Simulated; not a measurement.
# SiH4 (SMILES [H][Si]([H])([H])[H]): levels of theory compared

Wanted: a comparison of 6 runs (UHF/6-31G, CAM-B3LYP/3-21G, CAM-B3LYP/6-31G, PBE/6-31G, UB3LYP/3-21G, CCSDT(Q)/3-21G) of SiH4. 

The calculation is run with an electronic-structure code.

51 further runs of the same task are left out: 51 set aside as unsound or not needed.

**What is known from experiment.**

All values here are for the gas-phase molecule and come from reference works, so they suit general comparison rather than fine tests. The Si–H bond length is given as 1.480 ± 0.005 Å [3], with 1.479 Å [1] and 1.481 Å [2] beside it.

The vibrational fundamentals include the symmetric stretch ν₁ (a₁) at 2187.0 cm⁻¹, the antisymmetric stretch ν₃ (t₂) at 2190.6 cm⁻¹ and the bend ν₄ (t₂) at 914.2 cm⁻¹ [7]. Anharmonicity puts the observed stretches roughly 80 cm⁻¹ below harmonic frequencies, far more than the gap between the two.

The standard enthalpy of formation of the gas is 34.3 kJ/mol [4]; another compilation gives 8.2 kcal/mol at 298.15 K [6], which is the same value within rounding. Relative to a static reaction energy from solid silicon and H₂, zero-point motion raises the enthalpy by about 20 kJ/mol, and thermal terms at room temperature lower it by about 10 kJ/mol.

The first ionisation energy is 11.00 ± 0.02 eV [10]. This corresponds to the adiabatic threshold; vertical ionisation lies more than 1 eV higher, because the cation distorts strongly from the tetrahedral shape.

For the Si 2p core level, Rydberg series limits in soft X-ray absorption lie at 107.2 eV (2p₃/₂) and 107.8 eV (2p₁/₂) [9]. The difference of 0.6 eV is the spin-orbit splitting. Photoelectron spectroscopy gives a Si 2p binding energy of 107.1 eV [12], slightly below both limits.

Gas-kinetic measurements give Arrhenius activation energies for hydrogen abstraction. For attack by CF₃ they are 4.9 kcal/mol with SiH₄ and 6.0 kcal/mol with SiD₄; for CH₃ they are 6.9 and 8.2 kcal/mol [8]. Deuteration thus raises the activation energy by 1.1 and 1.3 kcal/mol, in the direction expected from the lower zero-point energy of the Si–D bond. These are fitted rate parameters, not classical barrier heights.

The remaining values are less secure. The bend ν₂ (e) is listed at 974.6 cm⁻¹ [7], a little above the usual value of about 970 cm⁻¹. Stretching frequencies of 2180 cm⁻¹ (symmetric) and 2183 cm⁻¹ (antisymmetric) [1] are old and several cm⁻¹ too low. A formation enthalpy of 30.54 kJ/mol [5] is likewise an older figure, below the now usual 34 kJ/mol. The average dipole polarizability of 5.44 × 10⁻²⁴ cm³ [11] is unusually high, the usual value being about 4.8 × 10⁻²⁴ cm³.

Sources

[1] a printed reference work, on XH stretching frequencies of simple hydrides
[2] a printed reference work, on equilibrium geometries of small hydride molecules
[3] a printed reference work, on bond lengths and angles of inorganic molecules
[4] a printed reference work, on standard thermodynamic data of inorganic substances
[5] a printed reference work, on standard thermochemical data of inorganic and organic substances
[6] a printed reference work, on standard thermochemical properties of inorganic compounds
[7] a printed reference work, on vibrational frequencies of small polyatomic molecules
[8] a printed reference work, on gas-phase hydrogen abstraction by radicals from silanes
[9] a printed reference work, on synchrotron absorption and photoionization spectroscopy of molecules
[10] a printed reference work, on ionisation energies of gas-phase atoms and small molecules
[11] a printed reference work, on average electric dipole polarizabilities of molecules
[12] a printed reference work, on core-level binding energies from photoelectron spectroscopy

This is context; the session makes no direct comparison.

## 1. The system as given

The species is SiH4 (5 atoms), meant as a singlet with charge 0. As SMILES, `[H][Si]([H])([H])[H]`. The H4–Si1 distance was set to 2.191 Å, away from the relaxed value. At this shape a bond of the SMILES string is far longer than usual.

Bond lengths: Si1–H2 1.461 Å, Si1–H3 1.461 Å, Si1–H5 1.461 Å. Angles: H2–Si1–H3 109.5°, H2–Si1–H5 109.5°, H3–Si1–H5 109.5°. A long bond or contact: Si1–H4 2.191 Å.

## 2. A single-point energy at UHF/6-31G (run 1)

The input, molecule.yaml:

```yaml
crystal:
  periodic: [false, false, false]
  atoms:
    - {symbol: Si, position_ang: [0.348392, -0.598430, 0.233003]}
    - {symbol: H, position_ang: [0.359632, -0.617820, 1.693793]}
    - {symbol: H, position_ang: [1.721782, -0.587130, -0.264847]}
    - {symbol: H, position_ang: [-0.696580, 1.196700, -0.465720]}
    - {symbol: H, position_ang: [-0.339898, -1.786880, -0.264577]}
basis:
  gaussian: {orbitals: 6-31G}
magnetization: {spin_polarized: true, initial_magnetization: 0}
accuracy: high
hamiltonian: {xc: hf}
```

Started as:

```bash
$ dft run molecule.yaml --threads 1 --pin off --max-ram 2610MiB --events-out events.jsonl --progress --plain --runs-dir runs
```

What it wrote:

```text
Warning: RAYON_NUM_THREADS=1 ignored (pool sized by the plan → 1); use --threads N
Functional definition: HF
  name "HF"
  exchange = exact_x
  correlation = 0
477 factors; integrals over basis functions are off by at most 3.2e-9 eV
mean field evaluation 1: about -7920.9591 eV, gradient 5.2e0 eV
mean field evaluation 2: about -7920.9595 eV, gradient 5.2e0 eV
mean field evaluation 4: about -7921.2800 eV, gradient 2.1e-1 eV
mean field evaluation 8: about -7921.2804 eV, gradient 1.5e-5 eV
mean field evaluation 16: about -7921.3038 eV, gradient 1.8e-5 eV
mean field evaluation 32: about -7921.0726 eV, gradient 4.0e0 eV
mean field -7921.30384153 eV, -291.1025469236 hartree, gradient 4.7e-8 eV, S^2 0.167221; 2 other end points of the search recorded, 0 dependent functions left out
reference -7921.30384153 eV, -291.1025469236 hartree; 9, 9 occupied and 12, 12 virtual orbitals, 477 factors
Total energy: -7921.30384153 eV, -291.1025469236 hartree
```

Wall time 0.2 s (1 thread of Intel Xeon Platinum 8488C (Sapphire Rapids), shared host).

## 3. A single-point energy at CAM-B3LYP/3-21G (run 2)

Edit molecule.yaml of step 2 so:

```diff
@@ -9,5 +9,9 @@
 basis:
-  gaussian: {orbitals: 6-31G}
-magnetization: {spin_polarized: true, initial_magnetization: 0}
+  gaussian:
+    orbitals: 3-21G.json
+total_charge: 0
+magnetization:
+  spin_polarized: false
+hamiltonian:
+  xc: {name: CAM-B3LYP}
 accuracy: high
-hamiltonian: {xc: hf}
```

The basis set 3-21G is read from a file made from the Basis Set Exchange's data (not shown).

Started as:

```bash
$ dft run molecule.yaml --threads 1 --pin off --max-ram 2610MiB --events-out events.jsonl --progress --plain --runs-dir runs
```

What it wrote:

```text
Warning: RAYON_NUM_THREADS=1 ignored (pool sized by the plan → 1); use --threads N
Functional definition: CAM-B3LYP
  name "CAM-B3LYP"
  parameter alpha = 0.19
  parameter beta = 0.46
  parameter omega = 0.33/bohr
  parameter ac = 0.81
  exchange = (1 - alpha - beta)*b88_x + beta*b88_x_sr(omega) + alpha*exact_x + beta*exact_x_lr(omega)
  correlation = (1 - ac)*vwn5_c + ac*lyp_c
420 factors; integrals over basis functions are off by at most 4.3e-9 eV
185 factors; integrals over basis functions are off by at most 2.0e-9 eV
mean field evaluation 1: about -7898.0015 eV, gradient 3.2e0 eV
mean field evaluation 2: about -7898.0473 eV, gradient 7.5e-1 eV
mean field evaluation 4: about -7898.0503 eV, gradient 2.9e-2 eV
mean field evaluation 8: about -7898.0386 eV, gradient 1.1e-4 eV
mean field -7898.03857985 eV, -290.2475643267 hartree, gradient 3.1e-8 eV, S^2 0.000000; 0 other end points of the search recorded, 0 dependent functions left out
reference -7898.03859532 eV, -290.2475648951 hartree; 9, 9 occupied and 12, 12 virtual orbitals, 420 factors
Total energy: -7898.03859532 eV, -290.2475648951 hartree
```

Wall time 0.62 s (1 thread of Intel Xeon Platinum 8488C (Sapphire Rapids), shared host).

Runs 3 to 4 aren't shown in full; the table further down has their settings and results.

## 4. A single-point energy at UB3LYP/3-21G (run 5)

The input, molecule.yaml:

```yaml
crystal:
  periodic: [false, false, false]
  atoms:
    - symbol: Si
      position_ang: [0.348392, -0.598430, 0.233003]
    - symbol: H
      position_ang: [0.359632, -0.617820, 1.693793]
    - symbol: H
      position_ang: [1.721782, -0.587130, -0.264847]
    - symbol: H
      position_ang: [-0.696580, 1.196700, -0.465720]
    - symbol: H
      position_ang: [-0.339898, -1.786880, -0.264577]
basis:
  gaussian: {orbitals: 3-21G.json}
magnetization: {spin_polarized: true, initial_magnetization: 0}
hamiltonian: {xc: {name: B3LYP}}
accuracy: high
```

The basis set 3-21G is read from a file made from the Basis Set Exchange's data (not shown).

Started as:

```bash
$ dft run molecule.yaml --threads 1 --pin off --max-ram 2610MiB --events-out events.jsonl --progress --plain --runs-dir runs
```

What it wrote:

```text
Warning: RAYON_NUM_THREADS=1 ignored (pool sized by the plan → 1); use --threads N
Functional definition: B3LYP
  name "B3LYP"
  parameter a0 = 0.2
  parameter ax = 0.72
  parameter ac = 0.81
  exchange = (1 - a0 - ax)*slater_x + ax*b88_x + a0*exact_x
  correlation = (1 - ac)*vwn_rpa_c + ac*lyp_c
420 factors; integrals over basis functions are off by at most 4.3e-9 eV
mean field evaluation 1: about -7898.8637 eV, gradient 3.6e0 eV
mean field evaluation 2: about -7898.9553 eV, gradient 7.6e-1 eV
mean field evaluation 4: about -7898.9609 eV, gradient 7.6e-2 eV
mean field evaluation 8: about -7898.9485 eV, gradient 1.2e-3 eV
mean field -7898.94852815 eV, -290.2810043100 hartree, gradient 6.3e-8 eV, S^2 0.000000; 0 other end points of the search recorded, 0 dependent functions left out
reference -7898.94855995 eV, -290.2810054785 hartree; 9, 9 occupied and 12, 12 virtual orbitals, 420 factors
Total energy: -7898.94855995 eV, -290.2810054785 hartree
```

Wall time 0.91 s (1 thread of Intel Xeon Platinum 8488C (Sapphire Rapids), shared host); peak memory 0.13 GiB.

## 5. A single-point energy at CCSDT(Q)/3-21G (run 6)

The input, input.yaml:

```yaml
crystal:
  periodic: [false, false, false]
  atoms:
    - {symbol: Si, position_ang: [0.348392, -0.598430, 0.233003]}
    - {symbol: H, position_ang: [0.359632, -0.617820, 1.693793]}
    - {symbol: H, position_ang: [1.721782, -0.587130, -0.264847]}
    - {symbol: H, position_ang: [-0.696580, 1.196700, -0.465720]}
    - {symbol: H, position_ang: [-0.339898, -1.786880, -0.264577]}
basis:
  gaussian: {orbitals: 3-21G.json}
magnetization: {spin_polarized: false}
correlation: {method: ccsdt_q, frozen_orbitals: {H: 0, Si: 5}}
accuracy: high
scf: {omitted_lower_state_checks: [cluster_reference, increment]}
```

The basis set 3-21G is read from a file made from the Basis Set Exchange's data (not shown).

Started as:

```bash
$ dft run input.yaml --threads 1 --pin off --max-ram 2610MiB --events-out events.jsonl --progress --plain --runs-dir runs
```

What it wrote:

```text
Warning: RAYON_NUM_THREADS=1 ignored (pool sized by the plan → 1); use --threads N
[... 11 lines left out ...]
5 core orbitals not correlated: weight in the atoms' cores, before any rotation towards them, 1.000 or more for the frozen orbitals, at most 0.000 for the correlated occupied ones
[... 24 lines left out ...]
Total energy: -7883.62145607 eV, -289.7177448001 hartree
Checks for a lower state left out: cluster_reference, increment
```

Run time: 0.3 s. Hardware: 1 thread of Intel Xeon Platinum 8488C (Sapphire Rapids), shared host.

## 6. Overview of the runs

```
run            level  frozen core orbitals  energy (Eh)  wall time
  1        UHF/6-31G                     –  -291.102547      0.2 s
  2  CAM-B3LYP/3-21G                     –  -290.247565     0.62 s
  3  CAM-B3LYP/6-31G                     –  -291.753391     0.72 s
  4        PBE/6-31G                     –  -291.601083      0.6 s
  5     UB3LYP/3-21G                     –  -290.281005     0.91 s
  6   CCSDT(Q)/3-21G                     5  -289.717745      0.3 s
```

## 7. Summary of results

```
                                          quantity          value
                               run 6: total energy  -289.71774 Eh
run 6: correlation energy (5 core orbitals frozen)     -103.1 mEh
                              run 6: T1 diagnostic          0.013
```

**Reading.** Totals of different functionals can't be ranked against each other. In run 6 the log says that unrestricted orbitals would lower the reference, so the values rest on an unstable closed-shell determinant (other closed-shell runs at this shape may share the fault). Spin contamination of the reference: run 1 ⟨S²⟩ = 0.17. All runs together took 3.4 s, the longest 0.91 s.
